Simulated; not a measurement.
**CCl3F: energies up the ladder**

An exercise on one series of results from a longer session: the logs are not shown, and one member is left open.

Method: the levels named in each step.

## The structure to begin with

Bond lengths: F1–C2 1.337 Å, C2–Cl3 1.771 Å, C2–Cl4 1.772 Å, C2–Cl5 1.771 Å. Angles: F1–C2–Cl3 108.6°, F1–C2–Cl4 108.6°, F1–C2–Cl5 108.5°, Cl3–C2–Cl4 110.4°, Cl3–C2–Cl5 110.4°, Cl4–C2–Cl5 110.4°.

Coordinates:

```xyz
5

F    -0.0041   -0.0255    1.5883
C    -0.0004   -0.0041    0.2514
Cl    1.5165   -0.7177   -0.3193
Cl   -1.3828   -0.9456   -0.3324
Cl   -0.1307    1.6789   -0.2846
```

Set-up of the first run:

Input file input.yaml:

```yaml
crystal:
  periodic: [false, false, false]
  atoms:
    - { symbol: F, position_ang: [-0.00449129, -0.02588579, 1.58191998] }
    - { symbol: C, position_ang: [-0.00049651, -0.00392457, 0.24933015] }
    - { symbol: Cl, position_ang: [1.50748995, -0.71320985, -0.31659053] }
    - { symbol: Cl, position_ang: [-1.37422438, -0.93977196, -0.32896111] }
    - { symbol: Cl, position_ang: [-0.12972777, 1.66882217, -0.28225847] }
basis:
  gaussian: { orbitals: def2-TZVPP }
hamiltonian:
  xc: pbe0
  dispersion: d4
phonons: {}
```

The run is started by

```
> dft run input.yaml --threads 4 --pin off --max-ram 10240MiB --backend cpu --events-out ev --progress --plain --runs-dir out
```

Steps of the session up to this table: Frequencies, PBE0-D4/def2-TZVPP; Single point, PBE-D4/def2-TZVPP; Single point, r2SCAN-D4/def2-TZVPP; Single point, B3LYP-D4/def2-TZVPP; Single point, wB97M-V/def2-TZVPP; Single point, B2PLYP/def2-TZVPP; Single point, LDA/def2-TZVPP; Single point, PBE0-D4/def2-SVP; Single point, PBE-D4/def2-SVP; Single point, CCSD(T)/def2-TZVPP; Single point, MP2/def2-QZVPP; The cation of multiplicity 2 at the same geometry, PBE0-D4/def2-TZVPP; The cation of multiplicity 2 at the same geometry, PBE-D4/def2-TZVPP; The cation of multiplicity 2 at the same geometry, r2SCAN-D4/def2-TZVPP; The cation of multiplicity 2 at the same geometry, B3LYP-D4/def2-TZVPP; The cation of multiplicity 2 at the same geometry, wB97M-V/def2-TZVPP; The cation of multiplicity 2 at the same geometry, B2PLYP/def2-TZVPP; The cation of multiplicity 2 at the same geometry, CCSD(T)/def2-TZVPP; The cation of multiplicity 2 at the same geometry, MP2/def2-QZVPP.

One table of the session follows, with a row left open; its other results are not shown here.

```
               level  vertical ionisation energy (eV)
   PBE-D4/def2-TZVPP                           10.798
r2SCAN-D4/def2-TZVPP                           11.083
 B3LYP-D4/def2-TZVPP                           11.261
  wB97M-V/def2-TZVPP                           11.665
   B2PLYP/def2-TZVPP                           11.406
  CCSD(T)/def2-TZVPP                                ?
      MP2/def2-QZVPP                           12.354
         CCSD(T)/CBS                           11.953
```

Estimate the missing values for CCSD(T)/def2-TZVPP.

**Answer.** vertical ionisation energy (eV): 11.729. In the column «vertical ionisation energy (eV)» it lies between wB97M-V/def2-TZVPP (11.665) and CCSD(T)/CBS (11.953).

To keep in mind: The calculated value is vertical, without zero-point energy; a measured adiabatic one lies lower. A T1 diagnostic of 0.061 (charge +1) lies over the usual mark for one of the runs, a hint of some multireference character there.

Time and hardware: 21 of the runs behind this (inputs of 5 atoms) took 0.49 s to 11 min of wall time each (median 13 s), on 4 threads of AMD EPYC (Zen 3) or Intel Xeon at 2.7 GHz. Among them: PBE-D4/def2-SVP single point, 0.49 s; PBE0-D4/def2-SVP single point, 0.88 s; B3LYP-D4/def2-TZVPP single point, 1.8 s; wB97M-V/def2-TZVPP single point, 4.1 s; CCSD(T)/def2-TZVPP single point, 13 s; PBE0-D4/def2-TZVPP vibrational analysis, 45 s. Each time covers all that its run computed. The hosts were shared, and the program was a development build.
